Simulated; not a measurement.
# Nd (hcp): the equilibrium volume

Method: DFT PBE+U (U_eff = 6 eV on Nd 4f), scalar-relativistic, plane waves, PAW.

## (1) The starting structure

It takes space group P6_3/mmc (No. 194, hexagonal). The conventional cell has a = 3.643 Å, b = 3.643 Å, c = 5.950 Å, α = 90.00°, β = 90.00°, γ = 120.00°. Nd (site symmetry -6m2) is surrounded by 12 Nd at 3.64 Å.

As a file:

```xyz
2
Lattice="3.6429 0.0000 0.0000 -1.8214 3.1548 0.0000 0.0000 0.0000 5.9500" Properties=species:S:1:pos:R:3 pbc="T T T"
Nd    0.0000    2.1032    4.4625
Nd    1.8214    1.0516    1.4875
```

The moments start at Nd 3.00 μB.

## (2) A coarse mesh, to find the state of the open shells

input.yaml

```yaml
crystal:
  lattice:
    - [3.6428680106, 0.0, 0.0]
    - [-1.8214340053, 3.1548162398, 0.0]
    - [0.0, 0.0, 5.9500177507]
  atoms:
    - { symbol: Nd, position: [0.3333333333, 0.6666666667, 0.75], spin: 3.0 }
    - { symbol: Nd, position: [0.6666666667, 0.3333333333, 0.25], spin: 3.0 }
basis:
  ecutwfc: 420
  ecutrho_ratio: 4
kpoints:
  mp_grid: { grid: [4, 4, 3] }
hamiltonian:
  xc: pbe
  hubbard: { sites: [{ species: Nd, l: f, u_eff: 6.0 }] }
scf:
  occupations: { method: gaussian, width: 0.05 }
output:
  forces: true
  stress: true
  eigenvalues: true
  populations: true
  hubbard: { sites: [{ species: Nd, l: f }] }
magnetization:
  spin_polarized: true
```

What time and memory should one allow on 4 threads of an Arm CPU, shared host?

About 7.4 s, with a peak of 0.44 GiB.
